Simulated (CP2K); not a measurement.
# GeF2 (SMILES [F][Ge][F]) at HF/STO-3G

What is the vertical singlet–triplet gap of GeF2 at HF/STO-3G? 

The results are computed with CP2K 2026.2.

4 further runs of the same task are left out: 1 that didn't finish, 3 set aside as unsound or not needed.

**What is known from experiment.**

Gas-phase and matrix data for the germanium difluoride molecule, GeF₂

All values here are compiled in reference works and describe the single GeF₂ molecule, not the solid difluoride. The structure is the best established part. Microwave spectroscopy of the gas gives an equilibrium Ge–F bond length of 1.7321 Å [3] and an equilibrium F–Ge–F angle of 97.17° [3] or 97.15° [4]. Being equilibrium parameters, they can be set directly beside a computed energy minimum. The electric dipole moment of the gas-phase molecule is 2.61 D [2].

The electronic origin T₀₀ of the lowest-lying ³B₁ state, measured from the ¹A₁ ground state by electronic spectroscopy of the gas, is 30582.7 cm⁻¹ [5]. It connects the vibrational ground levels of the two states and is neither a vertical excitation energy nor a difference between potential minima.

For the molecule held in a matrix, two sets of stretching wavenumbers are compiled. One places the symmetric stretch ν₁ at 692 cm⁻¹ and the antisymmetric stretch ν₃ at 663 cm⁻¹ [6]; the other has 685 and 655 cm⁻¹ [7]. The sets differ by 7 to 8 cm⁻¹, but in both the symmetric stretch is the higher of the two. The bend ν₂ is given as 263 cm⁻¹ [7], a value that may come from gas-phase work rather than from a matrix. Anharmonicity lowers the observed stretching fundamentals by roughly 1% relative to computed harmonic wavenumbers.

The enthalpy of formation of the gas from the elements at 298 K is −574 ± 20 kJ/mol [1]. An uncertainty of that size, about 0.2 eV per molecule, allows only a coarse check on computed energies.

Sources

[1] a printed reference work, on enthalpies of formation of free radicals
[2] a printed reference work, on electric dipole moments of small molecules
[3] a printed reference work, on gas-phase molecular structures, bond lengths and angles
[4] a printed reference work, on gas-phase structures of small inorganic molecules
[5] a printed reference work, on spectroscopy of triatomic heavy carbene analogs
[6] a printed reference work, on vibrational frequencies of triatomic metal halide molecules
[7] a printed reference work, on vibrational frequencies of triatomic metal halides

This is context; the session makes no direct comparison.

## 1. The molecule

The species is GeF2 (3 atoms), meant as a singlet with charge 0. As SMILES, `[F][Ge][F]`. Geometry: relaxed at PBE0-D4/def2-TZVP.

Bond lengths: F1–Ge2 1.745 Å, Ge2–F3 1.745 Å. Angles: F1–Ge2–F3 97.2°.

## 2. A single-point energy at HF/STO-3G

gas.inp

```
&GLOBAL
  PROJECT gas
  RUN_TYPE ENERGY
  PRINT_LEVEL MEDIUM
&END GLOBAL
&FORCE_EVAL
  METHOD Quickstep
  &DFT
    BASIS_SET_FILE_NAME ./sto_3g.basis
    POTENTIAL_FILE_NAME POTENTIAL
    ! Quickstep
    &QS
      METHOD GAPW
      EPS_DEFAULT 1.0E-10
    &END QS
    ! plane-wave cutoff in Ry
    &MGRID
      CUTOFF 280
      REL_CUTOFF 50
      NGRIDS 4
    &END MGRID
    &POISSON
      PERIODIC NONE
      POISSON_SOLVER MULTIPOLE
    &END POISSON
    ! self-consistent field
    &SCF
      SCF_GUESS ATOMIC
      EPS_SCF 1.0E-07
      MAX_SCF 80
      ADDED_MOS 3
      &DIAGONALIZATION
        ALGORITHM STANDARD
      &END DIAGONALIZATION
      &MIXING
        METHOD DIRECT_P_MIXING
        ALPHA 0.4
      &END MIXING
    &END SCF
    ! functional
    &XC
      &XC_FUNCTIONAL NONE
      &END XC_FUNCTIONAL
      ! exact exchange
      &HF
        FRACTION 1
        &SCREENING
          EPS_SCHWARZ 1.0E-10
        &END SCREENING
        &MEMORY
          MAX_MEMORY 1050
        &END MEMORY
      &END HF
    &END XC
    ! extra output
    &PRINT
      &MOMENTS
        PERIODIC F
        REFERENCE COM
        MAX_MOMENT 1
      &END MOMENTS
      &MO ON
        ENERGIES T
        OCCUPATION_NUMBERS T
        NDIGITS 6
        &EACH
          QS_SCF 0
        &END EACH
        ADD_LAST NUMERIC
      &END MO
      &LOWDIN ON
      &END LOWDIN
      &HIRSHFELD OFF
      &END HIRSHFELD
    &END PRINT
  &END DFT
  &SUBSYS
    &CELL
      ABC 8.3 9.4 7.8
      PERIODIC NONE
    &END CELL
    &COORD
      F      3.493300     3.483050     3.491150
      Ge     4.806700     4.289650     4.308850
      F      4.196800     5.916950     4.152750
    &END COORD
    &KIND F
      BASIS_SET STO-3G
      POTENTIAL ALL
      LEBEDEV_GRID 194
      RADIAL_GRID 100
    &END KIND
    &KIND Ge
      BASIS_SET STO-3G
      POTENTIAL ALL
      LEBEDEV_GRID 194
      RADIAL_GRID 100
    &END KIND
  &END SUBSYS
&END FORCE_EVAL
```

The run is started by

```
OMP_NUM_THREADS=1 cp2k.psmp -i gas.inp -o gas.out
```

Standard output:

```text
CP2K| version string:                                       CP2K version 2026.2
[...]
 GLOBAL| Method name                                                        CP2K
[...]
 GLOBAL| Run type                                                         ENERGY
[...]
 DFT| Spin restricted Kohn-Sham (RKS) calculation                            RKS
 DFT| Multiplicity                                                             1
[...]
 DFT| Charge                                                                   0
[...]
 QS| Method:                                                                GAPW
[...]
 QS| Density cutoff [a.u.]:                                                140.0
[...]
 QS| Relative density cutoff [a.u.]:                                        25.0
[...]
                             - Atoms:                                          3
[...]
                             - Spherical basis functions:                     28
[...]
 Number of electrons:                                                         50
[...]
     1 P_Mix/Diag. 0.40E+00    0.6     0.56224659     -2247.2754773202 -2.25E+03
[...]
    16 DIIS/Diag.  0.11E-06    0.1     0.00000009     -2247.8228158355  1.82E-12
  *** SCF run converged in    16 steps ***
[...]
  Overlap energy of the core charge distribution:               0.00000264355812
  Self energy of the core charge distribution:               -744.06208821487644
  Core Hamiltonian energy:                                  -1683.21058849217343
  Hartree energy:                                              82.79004659368792
  Exchange-correlation energy:                                  0.00000000000000
  Hartree-Fock Exchange energy:                               -99.38644718399159
[...]
                     Mulliken Population Analysis
 #  Atom  Element  Kind  Atomic population                           Net charge
       1     F        1          9.325593                             -0.325593
       2     Ge       2         31.348129                              0.651871
       3     F        1          9.326279                             -0.326279
 # Total charge                             50.000000                 -0.000000
[...]
  Dipole moment [Debye]
    X=  0.7595545E+00 Y= -0.3348703E+00 Z=  0.3804674E+00  Total=      0.9131356
 ENERGY| Total FORCE_EVAL ( QS ) energy [hartree]          -2247.822815835484107
[...]
```

Run time: 3.9 s. Hardware: 1 thread of Intel Xeon 6975P-C (Granite Rapids), shared host; peak memory 0.42 GiB.

## 3. The triplet at the same level

calc.inp

```
&GLOBAL
  PROJECT calc
  RUN_TYPE ENERGY
  PRINT_LEVEL MEDIUM
&END GLOBAL

&FORCE_EVAL
  METHOD QS
  &DFT
    BASIS_SET_FILE_NAME ./sto_3g.basis
    POTENTIAL_FILE_NAME POTENTIAL
    CHARGE 0
    MULTIPLICITY 3
    LSD T
    &QS
      METHOD GAPW
      EPS_DEFAULT 1.0E-10
    &END QS
    &MGRID
      CUTOFF 280
      REL_CUTOFF 50
      NGRIDS 4
    &END MGRID
    ! no periodic images
    &POISSON
      PERIODIC NONE
      POISSON_SOLVER MULTIPOLE
    &END POISSON
    ! self-consistent field
    &SCF
      SCF_GUESS ATOMIC
      EPS_SCF 1.0E-06
      MAX_SCF 40
      &OT ON
        MINIMIZER DIIS
        PRECONDITIONER FULL_ALL
      &END OT
      &OUTER_SCF
        EPS_SCF 1.0E-06
        MAX_SCF 5
      &END OUTER_SCF
    &END SCF
    ! functional
    &XC
      &XC_FUNCTIONAL NONE
      &END XC_FUNCTIONAL
      ! exact exchange
      &HF
        FRACTION 1
        &SCREENING
          EPS_SCHWARZ 1.0E-10
          SCREEN_ON_INITIAL_P F
        &END SCREENING
        &INTERACTION_POTENTIAL
          POTENTIAL_TYPE COULOMB
        &END INTERACTION_POTENTIAL
        &MEMORY
          MAX_MEMORY 1050
        &END MEMORY
      &END HF
    &END XC
    ! extra output
    &PRINT
      &MOMENTS
        PERIODIC F
        REFERENCE COM
        MAX_MOMENT 1
      &END MOMENTS
      &MO_CUBES
        NLUMO 3
        NHOMO -1
        WRITE_CUBE F
      &END MO_CUBES
      &LOWDIN ON
      &END LOWDIN
      &HIRSHFELD OFF
      &END HIRSHFELD
    &END PRINT
  &END DFT
  &SUBSYS
    ! box in angstrom
    &CELL
      ABC [angstrom] 8.3 9.4 7.8
      PERIODIC NONE
    &END CELL
    &COORD
      SCALED T
      F    0.42087952   0.37053723   0.44758333
      Ge   0.57912048   0.45634574   0.55241667
      F    0.50563855   0.62946277   0.53240385
    &END COORD
    &KIND F
      BASIS_SET STO-3G
      POTENTIAL ALL
      LEBEDEV_GRID 194
      RADIAL_GRID 100
    &END KIND
    &KIND Ge
      BASIS_SET STO-3G
      POTENTIAL ALL
      LEBEDEV_GRID 194
      RADIAL_GRID 100
    &END KIND
  &END SUBSYS
&END FORCE_EVAL
```

The run is started by

```
OMP_NUM_THREADS=1 cp2k.psmp -i calc.inp > calc.out 2>&1
```

Standard output:

```text
CP2K| version string:                                       CP2K version 2026.2
[...]
 GLOBAL| Method name                                                        CP2K
[...]
 GLOBAL| Run type                                                         ENERGY
[...]
 DFT| Spin unrestricted (spin-polarized) Kohn-Sham calculation               UKS
 DFT| Multiplicity                                                             3
[...]
 DFT| Charge                                                                   0
[...]
 QS| Method:                                                                GAPW
[...]
 QS| Density cutoff [a.u.]:                                                140.0
[...]
 QS| Relative density cutoff [a.u.]:                                        25.0
[...]
                             - Atoms:                                          3
[...]
                             - Spherical basis functions:                     28
[...]
 Number of electrons:                                                         26
[...]
     1 OT DIIS     0.15E+00    0.6     0.63646752     -2115.1335239370 -2.12E+03
[...]
    36 OT DIIS     0.15E+00    0.2     0.00000077     -2247.7360006541  3.34E-09
  *** SCF run converged in    36 steps ***
[...]
  Overlap energy of the core charge distribution:               0.00000264355606
  Self energy of the core charge distribution:               -744.06208821487644
  Core Hamiltonian energy:                                  -1683.36756543209776
  Hartree energy:                                              82.93065128483448
  Exchange-correlation energy:                                  0.00000000000000
  Hartree-Fock Exchange energy:                               -99.38514087120106
[...]
                     Mulliken Population Analysis
 #  Atom  Element  Kind  Atomic population (alpha,beta) Net charge  Spin moment
       1     F        1         4.745836     4.513617    -0.259453     0.232218
       2     Ge       2        16.507668    14.973413     0.518919     1.534254
       3     F        1         4.746497     4.512969    -0.259466     0.233527
 # Total charge and spin       26.000000    24.000000     0.000000     2.000000
[...]
  Dipole moment [Debye]
    X=  0.1929662E+01 Y= -0.8283459E+00 Z=  0.9778018E+00  Total=      2.3164299
[...]
 HOMO - LUMO gap [eV] :   12.839739
 ENERGY| Total FORCE_EVAL ( QS ) energy [hartree]          -2247.736000654052987
[...]
```

It took 17 s on 1 thread of Intel Xeon 6975P-C (Granite Rapids), shared host; peak memory 0.44 GiB.

## 4. Outcome

At HF/STO-3G:

| quantity | value |
| --- | --- |
| singlet: total energy | -2247.82282 Eh |
| singlet: dipole moment | 0.91 D |
| singlet: HOMO energy | -7.04 eV |
| singlet: LUMO energy | 5.15 eV |
| singlet: HOMO–LUMO gap | 12.20 eV |
| triplet: total energy | -2247.73600 Eh |
| triplet: dipole moment | 2.32 D |
| triplet: HOMO energy (highest over α and β) | -4.53 eV |
| triplet: LUMO energy (lowest over α and β) | 2.94 eV |
| triplet: ⟨S²⟩ | 2.017 |
| vertical energy of the triplet above the singlet | 2.362 eV |

**Reading.** At this shape the triplet lies 2.36 eV (54 kcal/mol) above the singlet. In a minimal basis such a difference can be off by several eV, whatever the method.
